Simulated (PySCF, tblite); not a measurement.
# CHN: fragmentation of the cation, part 3 of 4

tblite 0.8.0 and PySCF 2.14.0. Atoms count from 0. Earlier steps stand in the parts before.

## 23. Single point (CN+ (triplet)): PBE0-D3(BJ)/def2-TZVP

Geometry: PBE0-D3(BJ)/def2-SVP.

What the job is given:

```
{"job": {"kind": "sp", "xc": "PBE0", "basis": "def2-TZVP", "d3": "d3bj", "grid": 2}, "charge": 1, "multiplicity": 3}
C     -0.041584    -0.010943    -0.019353
N      1.183960     0.050191    -0.074590
```

Output:

```text
coarse grid: 2152 points
cycle   1  E = -92.0537013279  dE =  5.966e-01  |g| = 3.225e-01  |ddm| = 9.098e-01
cycle   2  E = -92.0973838574  dE = -4.368e-02  |g| = 2.355e-01  |ddm| = 4.774e-01
cycle   3  E = -92.0986059651  dE = -1.222e-03  |g| = 2.439e-01  |ddm| = 2.533e-01
cycle   4  E = -92.1253525169  dE = -2.675e-02  |g| = 1.301e-02  |ddm| = 1.225e-01
cycle   5  E = -92.1258427002  dE = -4.902e-04  |g| = 1.010e-02  |ddm| = 3.405e-02
cycle   6  E = -92.1260925254  dE = -2.498e-04  |g| = 4.513e-03  |ddm| = 2.271e-02
cycle   7  E = -92.1262110893  dE = -1.186e-04  |g| = 1.845e-03  |ddm| = 2.238e-02
cycle   8  E = -92.1262304613  dE = -1.937e-05  |g| = 7.972e-04  |ddm| = 8.326e-03
cycle   9  E = -92.1262338299  dE = -3.369e-06  |g| = 1.875e-04  |ddm| = 3.592e-03
final grid: 22200 points
cycle  10  E = -92.1223488545  dE = -6.561e-06  |g| = 1.849e-03  |ddm| = 8.158e-03
cycle  11  E = -92.1223431081  dE =  5.746e-06  |g| = 3.940e-03  |ddm| = 2.717e-03
cycle  12  E = -92.1223502014  dE = -7.093e-06  |g| = 4.812e-04  |ddm| = 2.251e-03
cycle  13  E = -92.1223503395  dE = -1.381e-07  |g| = 8.149e-05  |ddm| = 3.008e-04
cycle  14  E = -92.1223503667  dE = -2.721e-08  |g| = 5.058e-05  |ddm| = 2.327e-04
cycle  15  E = -92.1223503819  dE = -1.522e-08  |g| = 2.508e-05  |ddm| = 2.401e-04
cycle  16  E = -92.1223503849  dE = -2.986e-09  |g| = 8.781e-06  |ddm| = 1.159e-04
converged SCF energy = -92.1223503849
```

It took 0.53 s on 1 thread of Arm Neoverse V2, shared host.

## 24. Fragmentation of the cation: PBE0-D3(BJ)/def2-TZVP

This step combines the energies above: geometries from PBE0-D3(BJ)/def2-SVP, zero-point and thermal terms from PBE0-D3(BJ)/def2-SVP.

What the job is given:

```
{"job": {"kind": "ms", "cap": 5, "geom": {"xc": "PBE0", "basis": "def2-SVP", "d3": "d3bj", "grid": 1}, "hess": 1, "level": {"xc": "PBE0", "basis": "def2-TZVP", "d3": "d3bj"}}, "charge": 0, "multiplicity": 1}
C     -0.017268    -0.002243    -0.008052
N      1.136236     0.023059    -0.022237
H     -1.096317    -0.025846     0.005178
```

Output (the driver's rows laid out field by field):

```text
fragmentation thresholds of the radical cation, PBE0-D3(BJ)/def2-TZVP // PBE0-D3(BJ)/def2-SVP

row 1
  mz                      26
  route                   bond cut
  ion                     formula CN, charge 1, multiplicity 3, kept yes, pieces 1, point_group Cinfv, triplet_less_singlet_ev -1.2801
  lost                    formula H, charge 0, multiplicity 2, smiles [H], kept yes, pieces 1
  threshold_ev            19.3259
  electronic_ev           19.6588
  enthalpy                1870.41
```

It took 16 s on 1 thread of Arm Neoverse V2, shared host.

Some single points behind these values are not shown above.

Key values:

```tsv
quantity	value
vertical ionisation	13.58 eV
adiabatic ionisation	13.37 eV
```

Thresholds above the neutral molecule, for the routes that were computed (an m/z can be reached lower by another route):

```tsv
m/z	ion	lost	route	eV
26	CN, multiplicity 3	[H]	bond cut	19.33
```

## 25. Single point (CHN): wavefunction

Geometry: PBE0-D3(BJ)/def2-SVP.

What the job is given:

```
{"job": {"kind": "sp", "xc": "CCSD(T)", "basis": "aug-cc-pVTZ", "grid": 2}, "charge": 0, "multiplicity": 1}
C     -0.017268    -0.002243    -0.008052
N      1.136236     0.023059    -0.022237
H     -1.096317    -0.025846     0.005178
```

Level: wavefunction single point, frozen core, gas phase.

Output:

```text
final grid: 27576 points
cycle   1  E = -92.8521509372  dE =  9.728e-02  |g| = 4.248e-01  |ddm| = 3.257e+00
cycle   2  E = -92.8775479435  dE = -2.540e-02  |g| = 3.877e-01  |ddm| = 9.262e-01
cycle   3  E = -92.9077428484  dE = -3.019e-02  |g| = 4.231e-02  |ddm| = 4.211e-01
cycle   4  E = -92.9085624886  dE = -8.196e-04  |g| = 1.419e-02  |ddm| = 9.644e-02
cycle   5  E = -92.9086516063  dE = -8.912e-05  |g| = 3.775e-03  |ddm| = 3.414e-02
cycle   6  E = -92.9086591636  dE = -7.557e-06  |g| = 1.281e-03  |ddm| = 1.017e-02
cycle   7  E = -92.9086596400  dE = -4.764e-07  |g| = 1.305e-04  |ddm| = 2.743e-03
cycle   8  E = -92.9086596451  dE = -5.127e-09  |g| = 1.201e-05  |ddm| = 2.871e-04
converged SCF energy = -92.9086596451
E(HF, exact integrals) = -92.9086990599
E(MP2) = -93.2592394982
E(CCSD) = -93.2624728254
E(CCSD(T)) = -93.2809759717
T1 diagnostic = 0.0143
```

Run time: 21 s. Hardware: 1 thread of Arm Neoverse V2, shared host; peak memory 1.1 GiB.

## 26. Single point (CHN+ (doublet)): wavefunction

Geometry: PBE0-D3(BJ)/def2-SVP, that of another charge or spin state.

What the job is given:

```
{"job": {"kind": "sp", "xc": "CCSD(T)", "basis": "aug-cc-pVTZ", "grid": 2}, "charge": 1, "multiplicity": 2}
C     -0.017268    -0.002243    -0.008052
N      1.136236     0.023059    -0.022237
H     -1.096317    -0.025846     0.005178
```

Level: wavefunction single point, frozen core, gas phase.

Output:

```text
final grid: 27576 points
cycle   1  E = -92.4648153127  dE = -5.264e-02  |g| = 1.124e-01  |ddm| = 6.052e-01
cycle   2  E = -92.4680974928  dE = -3.282e-03  |g| = 4.964e-02  |ddm| = 2.408e-01
cycle   3  E = -92.4691266912  dE = -1.029e-03  |g| = 1.198e-02  |ddm| = 7.288e-02
cycle   4  E = -92.4692150902  dE = -8.840e-05  |g| = 4.284e-03  |ddm| = 1.928e-02
cycle   5  E = -92.4692562663  dE = -4.118e-05  |g| = 2.575e-03  |ddm| = 1.328e-02
cycle   6  E = -92.4692853600  dE = -2.909e-05  |g| = 1.534e-03  |ddm| = 1.452e-02
cycle   7  E = -92.4692985298  dE = -1.317e-05  |g| = 1.101e-03  |ddm| = 1.054e-02
cycle   8  E = -92.4693068503  dE = -8.321e-06  |g| = 8.420e-04  |ddm| = 8.875e-03
cycle   9  E = -92.4693148630  dE = -8.013e-06  |g| = 4.744e-04  |ddm| = 1.232e-02
cycle  10  E = -92.4693177239  dE = -2.861e-06  |g| = 1.606e-04  |ddm| = 1.009e-02
cycle  11  E = -92.4693178860  dE = -1.621e-07  |g| = 4.616e-05  |ddm| = 2.437e-03
cycle  12  E = -92.4693178904  dE = -4.456e-09  |g| = 7.921e-06  |ddm| = 3.814e-04
converged SCF energy = -92.4693178904
E(HF, exact integrals) = -92.4693581688
E(MP2) = -92.7421777063
E(CCSD) = -92.7634023822
E(CCSD(T)) = -92.7758482381
T1 diagnostic = 0.0199
```

Run time: 1.8 min. Hardware: 1 thread of Arm Neoverse V2, shared host; peak memory 7.6 GiB.

## 27. Single point (CHN): wavefunction

Geometry: PBE0-D3(BJ)/def2-SVP, that of another charge or spin state.

What the job is given:

```
{"job": {"kind": "sp", "xc": "CCSD(T)", "basis": "aug-cc-pVTZ", "grid": 2}, "charge": 0, "multiplicity": 1}
C     -0.019465    -0.004756    -0.015939
N      1.191433     0.031268    -0.045658
H     -1.126729    -0.037505     0.011173
```

Method: wavefunction single point, frozen core, gas phase.

Output:

```text
final grid: 27576 points
cycle   1  E = -92.8289290008  dE = -4.760e-02  |g| = 4.432e-01  |ddm| = 3.058e+00
cycle   2  E = -92.8493614431  dE = -2.043e-02  |g| = 4.461e-01  |ddm| = 9.707e-01
cycle   3  E = -92.8907253241  dE = -4.136e-02  |g| = 4.615e-02  |ddm| = 4.721e-01
cycle   4  E = -92.8917151313  dE = -9.898e-04  |g| = 1.787e-02  |ddm| = 1.008e-01
cycle   5  E = -92.8918637684  dE = -1.486e-04  |g| = 4.687e-03  |ddm| = 4.264e-02
cycle   6  E = -92.8918770788  dE = -1.331e-05  |g| = 1.761e-03  |ddm| = 1.341e-02
cycle   7  E = -92.8918780397  dE = -9.610e-07  |g| = 1.863e-04  |ddm| = 3.779e-03
cycle   8  E = -92.8918780501  dE = -1.035e-08  |g| = 1.770e-05  |ddm| = 4.089e-04
cycle   9  E = -92.8918780502  dE = -1.005e-10  |g| = 1.500e-06  |ddm| = 4.112e-05
converged SCF energy = -92.8918780502
E(HF, exact integrals) = -92.8919125033
E(MP2) = -93.2551094381
E(CCSD) = -93.2545972885
E(CCSD(T)) = -93.2751479171
T1 diagnostic = 0.0162
```

Wall time 22 s (1 thread of Arm Neoverse V2, shared host); peak memory 1.1 GiB.

## 28. Single point (CHN+ (doublet), C#[N+]): wavefunction

Geometry: PBE0-D3(BJ)/def2-SVP.

What the job is given:

```
{"job": {"kind": "sp", "xc": "CCSD(T)", "basis": "aug-cc-pVTZ", "grid": 2}, "charge": 1, "multiplicity": 2}
C     -0.019465    -0.004756    -0.015939
N      1.191433     0.031268    -0.045658
H     -1.126729    -0.037505     0.011173
```

With the program's defaults for keys left out, this is: wavefunction single point, frozen core, gas phase.

Output:

```text
final grid: 27576 points
cycle   1  E = -92.4632186364  dE = -5.086e-02  |g| = 1.162e-01  |ddm| = 5.881e-01
cycle   2  E = -92.4665166166  dE = -3.298e-03  |g| = 5.898e-02  |ddm| = 2.484e-01
cycle   3  E = -92.4680254037  dE = -1.509e-03  |g| = 1.379e-02  |ddm| = 8.494e-02
cycle   4  E = -92.4681536130  dE = -1.282e-04  |g| = 5.361e-03  |ddm| = 2.150e-02
cycle   5  E = -92.4682301353  dE = -7.652e-05  |g| = 3.637e-03  |ddm| = 1.748e-02
cycle   6  E = -92.4683024114  dE = -7.228e-05  |g| = 2.633e-03  |ddm| = 2.235e-02
cycle   7  E = -92.4683503495  dE = -4.794e-05  |g| = 2.289e-03  |ddm| = 1.906e-02
cycle   8  E = -92.4683837495  dE = -3.340e-05  |g| = 2.191e-03  |ddm| = 1.402e-02
cycle   9  E = -92.4684490299  dE = -6.528e-05  |g| = 2.028e-03  |ddm| = 2.818e-02
cycle  10  E = -92.4686624738  dE = -2.134e-04  |g| = 1.228e-03  |ddm| = 1.261e-01
cycle  11  E = -92.4686835185  dE = -2.104e-05  |g| = 6.510e-04  |ddm| = 2.447e-02
cycle  12  E = -92.4686946605  dE = -1.114e-05  |g| = 4.369e-04  |ddm| = 5.129e-02
cycle  13  E = -92.4686950326  dE = -3.721e-07  |g| = 2.862e-04  |ddm| = 2.581e-02
cycle  14  E = -92.4686964842  dE = -1.452e-06  |g| = 3.252e-05  |ddm| = 1.132e-02
cycle  15  E = -92.4686964948  dE = -1.064e-08  |g| = 1.236e-05  |ddm| = 7.187e-04
cycle  16  E = -92.4686964962  dE = -1.376e-09  |g| = 3.864e-06  |ddm| = 2.723e-04
converged SCF energy = -92.4686964962
E(HF, exact integrals) = -92.4687297111
E(MP2) = -92.7456152782
E(CCSD) = -92.7698923110
E(CCSD(T)) = -92.7836992487
T1 diagnostic = 0.0458
```

It took 1.8 min on 1 thread of Arm Neoverse V2, shared host; peak memory 7.6 GiB.

## 29. Single point (CN+ (triplet)): wavefunction

Geometry: PBE0-D3(BJ)/def2-SVP.

What the job is given:

```
{"job": {"kind": "sp", "xc": "CCSD(T)", "basis": "aug-cc-pVTZ", "grid": 2}, "charge": 1, "multiplicity": 3}
C     -0.041584    -0.010943    -0.019353
N      1.183960     0.050191    -0.074590
```

Level: wavefunction single point, frozen core, gas phase.

Output:

```text
final grid: 22200 points
cycle   1  E = -91.6277426116  dE =  4.544e-01  |g| = 4.302e-01  |ddm| = 1.778e+00
cycle   2  E = -91.7472561406  dE = -1.195e-01  |g| = 1.160e-01  |ddm| = 9.629e-01
cycle   3  E = -91.7551269062  dE = -7.871e-03  |g| = 4.214e-02  |ddm| = 2.149e-01
cycle   4  E = -91.7595487863  dE = -4.422e-03  |g| = 2.975e-02  |ddm| = 1.574e-01
cycle   5  E = -91.7631243250  dE = -3.576e-03  |g| = 2.640e-02  |ddm| = 1.309e-01
cycle   6  E = -91.7679820963  dE = -4.858e-03  |g| = 2.080e-02  |ddm| = 2.151e-01
cycle   7  E = -91.7689133817  dE = -9.313e-04  |g| = 2.144e-02  |ddm| = 5.388e-02
cycle   8  E = -91.7705481153  dE = -1.635e-03  |g| = 1.825e-02  |ddm| = 8.619e-02
cycle   9  E = -91.7723754825  dE = -1.827e-03  |g| = 1.648e-02  |ddm| = 1.025e-01
cycle  10  E = -91.7764648136  dE = -4.089e-03  |g| = 1.188e-02  |ddm| = 3.400e-01
cycle  11  E = -91.7766003743  dE = -1.356e-04  |g| = 1.634e-02  |ddm| = 1.681e-01
cycle  12  E = -91.7765441511  dE =  5.622e-05  |g| = 8.029e-03  |ddm| = 1.690e-01
cycle  13  E = -91.7769542738  dE = -4.101e-04  |g| = 3.461e-03  |ddm| = 8.266e-02
cycle  14  E = -91.7770264636  dE = -7.219e-05  |g| = 1.227e-03  |ddm| = 3.624e-02
cycle  15  E = -91.7770312978  dE = -4.834e-06  |g| = 9.316e-04  |ddm| = 1.244e-02
cycle  16  E = -91.7770341314  dE = -2.834e-06  |g| = 1.036e-04  |ddm| = 9.015e-03
cycle  17  E = -91.7770341360  dE = -4.562e-09  |g| = 4.352e-05  |ddm| = 8.990e-04
converged SCF energy = -91.7770341360
E(HF, exact integrals) = -91.7770774647
E(MP2) = -92.0035629926
E(CCSD) = -92.0435428360
E(CCSD(T)) = -92.0588384682
T1 diagnostic = 0.1169
```

Wall time 37 s (1 thread of Arm Neoverse V2, shared host); peak memory 3.3 GiB.

## 30. Fragmentation of the cation: CCSD(T)/aug-cc-pVTZ

This step combines the energies above: geometries from PBE0-D3(BJ)/def2-SVP, zero-point and thermal terms from PBE0-D3(BJ)/def2-SVP.

What the job is given:

```
{"job": {"kind": "ms", "cap": 5, "geom": {"xc": "PBE0", "basis": "def2-SVP", "d3": "d3bj", "grid": 1}, "hess": 1, "level": {"xc": "CCSD(T)", "basis": "aug-cc-pVTZ"}}, "charge": 0, "multiplicity": 1}
C     -0.017268    -0.002243    -0.008052
N      1.136236     0.023059    -0.022237
H     -1.096317    -0.025846     0.005178
```

Output (the driver's rows laid out field by field):

```text
fragmentation thresholds of the radical cation, CCSD(T)/aug-cc-pVTZ // PBE0-D3(BJ)/def2-SVP

row 1
  mz                      26
  route                   bond cut
  ion                     formula CN, charge 1, multiplicity 3, kept yes, pieces 1, point_group Cinfv, triplet_less_singlet_ev -1.2801
  lost                    formula H, charge 0, multiplicity 2, smiles [H], kept yes, pieces 1
  threshold_ev            19.3223
  electronic_ev           19.6552
  enthalpy                1870.07
  flags                   spin_contaminated
```

It took 4.9 min on 1 thread of Arm Neoverse V2, shared host.

Some single points behind these values are not shown above.

Key values:

```tsv
quantity	value
vertical ionisation	13.75 eV
adiabatic ionisation	13.47 eV
```

Thresholds above the neutral molecule, for the routes that were computed (an m/z can be reached lower by another route):

```tsv
m/z	ion	lost	route	eV
26	CN, multiplicity 3	[H]	bond cut	19.32
```

## 31. Single point (CHN): wavefunction

Geometry: PBE0-D3(BJ)/def2-SVP.

What the job is given:

```
{"job": {"kind": "sp", "xc": "MP2", "basis": "aug-cc-pVTZ", "grid": 2}, "charge": 0, "multiplicity": 1}
C     -0.017268    -0.002243    -0.008052
N      1.136236     0.023059    -0.022237
H     -1.096317    -0.025846     0.005178
```

Level: wavefunction single point, frozen core, gas phase.

Output:

```text
final grid: 27576 points
cycle   1  E = -92.8521509372  dE =  9.728e-02  |g| = 4.248e-01  |ddm| = 3.257e+00
cycle   2  E = -92.8775479435  dE = -2.540e-02  |g| = 3.877e-01  |ddm| = 9.262e-01
cycle   3  E = -92.9077428484  dE = -3.019e-02  |g| = 4.231e-02  |ddm| = 4.211e-01
cycle   4  E = -92.9085624886  dE = -8.196e-04  |g| = 1.419e-02  |ddm| = 9.644e-02
cycle   5  E = -92.9086516063  dE = -8.912e-05  |g| = 3.775e-03  |ddm| = 3.414e-02
cycle   6  E = -92.9086591636  dE = -7.557e-06  |g| = 1.281e-03  |ddm| = 1.017e-02
cycle   7  E = -92.9086596400  dE = -4.764e-07  |g| = 1.305e-04  |ddm| = 2.743e-03
cycle   8  E = -92.9086596451  dE = -5.127e-09  |g| = 1.201e-05  |ddm| = 2.871e-04
converged SCF energy = -92.9086596451
E(HF, exact integrals) = -92.9086990599
E(MP2) = -93.2592387936
```

Wall time 1.4 s (1 thread of Arm Neoverse V2, shared host); peak memory 0.49 GiB.

## 32. Single point (CHN+ (doublet)): wavefunction

Geometry: PBE0-D3(BJ)/def2-SVP, that of another charge or spin state.

What the job is given:

```
{"job": {"kind": "sp", "xc": "MP2", "basis": "aug-cc-pVTZ", "grid": 2}, "charge": 1, "multiplicity": 2}
C     -0.017268    -0.002243    -0.008052
N      1.136236     0.023059    -0.022237
H     -1.096317    -0.025846     0.005178
```

Method: wavefunction single point, frozen core, gas phase.

Output:

```text
final grid: 27576 points
cycle   1  E = -92.4648153127  dE = -5.264e-02  |g| = 1.124e-01  |ddm| = 6.052e-01
cycle   2  E = -92.4680974928  dE = -3.282e-03  |g| = 4.964e-02  |ddm| = 2.408e-01
cycle   3  E = -92.4691266912  dE = -1.029e-03  |g| = 1.198e-02  |ddm| = 7.288e-02
cycle   4  E = -92.4692150902  dE = -8.840e-05  |g| = 4.284e-03  |ddm| = 1.928e-02
cycle   5  E = -92.4692562663  dE = -4.118e-05  |g| = 2.575e-03  |ddm| = 1.328e-02
cycle   6  E = -92.4692853600  dE = -2.909e-05  |g| = 1.534e-03  |ddm| = 1.452e-02
cycle   7  E = -92.4692985298  dE = -1.317e-05  |g| = 1.101e-03  |ddm| = 1.054e-02
cycle   8  E = -92.4693068503  dE = -8.321e-06  |g| = 8.420e-04  |ddm| = 8.875e-03
cycle   9  E = -92.4693148630  dE = -8.013e-06  |g| = 4.744e-04  |ddm| = 1.232e-02
cycle  10  E = -92.4693177239  dE = -2.861e-06  |g| = 1.606e-04  |ddm| = 1.009e-02
cycle  11  E = -92.4693178860  dE = -1.621e-07  |g| = 4.616e-05  |ddm| = 2.437e-03
cycle  12  E = -92.4693178904  dE = -4.456e-09  |g| = 7.921e-06  |ddm| = 3.814e-04
converged SCF energy = -92.4693178904
E(HF, exact integrals) = -92.4693581688
E(MP2) = -92.7421777104
```

It took 2.8 s on 1 thread of Arm Neoverse V2, shared host; peak memory 0.49 GiB.

## 33. Single point (CHN): wavefunction

Geometry: PBE0-D3(BJ)/def2-SVP, that of another charge or spin state.

What the job is given:

```
{"job": {"kind": "sp", "xc": "MP2", "basis": "aug-cc-pVTZ", "grid": 2}, "charge": 0, "multiplicity": 1}
C     -0.019465    -0.004756    -0.015939
N      1.191433     0.031268    -0.045658
H     -1.126729    -0.037505     0.011173
```

Level: wavefunction single point, frozen core, gas phase.

Output:

```text
final grid: 27576 points
cycle   1  E = -92.8289290008  dE = -4.760e-02  |g| = 4.432e-01  |ddm| = 3.058e+00
cycle   2  E = -92.8493614431  dE = -2.043e-02  |g| = 4.461e-01  |ddm| = 9.707e-01
cycle   3  E = -92.8907253241  dE = -4.136e-02  |g| = 4.615e-02  |ddm| = 4.721e-01
cycle   4  E = -92.8917151313  dE = -9.898e-04  |g| = 1.787e-02  |ddm| = 1.008e-01
cycle   5  E = -92.8918637684  dE = -1.486e-04  |g| = 4.687e-03  |ddm| = 4.264e-02
cycle   6  E = -92.8918770788  dE = -1.331e-05  |g| = 1.761e-03  |ddm| = 1.341e-02
cycle   7  E = -92.8918780397  dE = -9.610e-07  |g| = 1.863e-04  |ddm| = 3.779e-03
cycle   8  E = -92.8918780501  dE = -1.035e-08  |g| = 1.770e-05  |ddm| = 4.089e-04
cycle   9  E = -92.8918780502  dE = -1.005e-10  |g| = 1.500e-06  |ddm| = 4.112e-05
converged SCF energy = -92.8918780502
E(HF, exact integrals) = -92.8919125033
E(MP2) = -93.2551089359
```

Wall time 1.5 s (1 thread of Arm Neoverse V2, shared host); peak memory 0.49 GiB.

(Continued in part 4 of 4.)
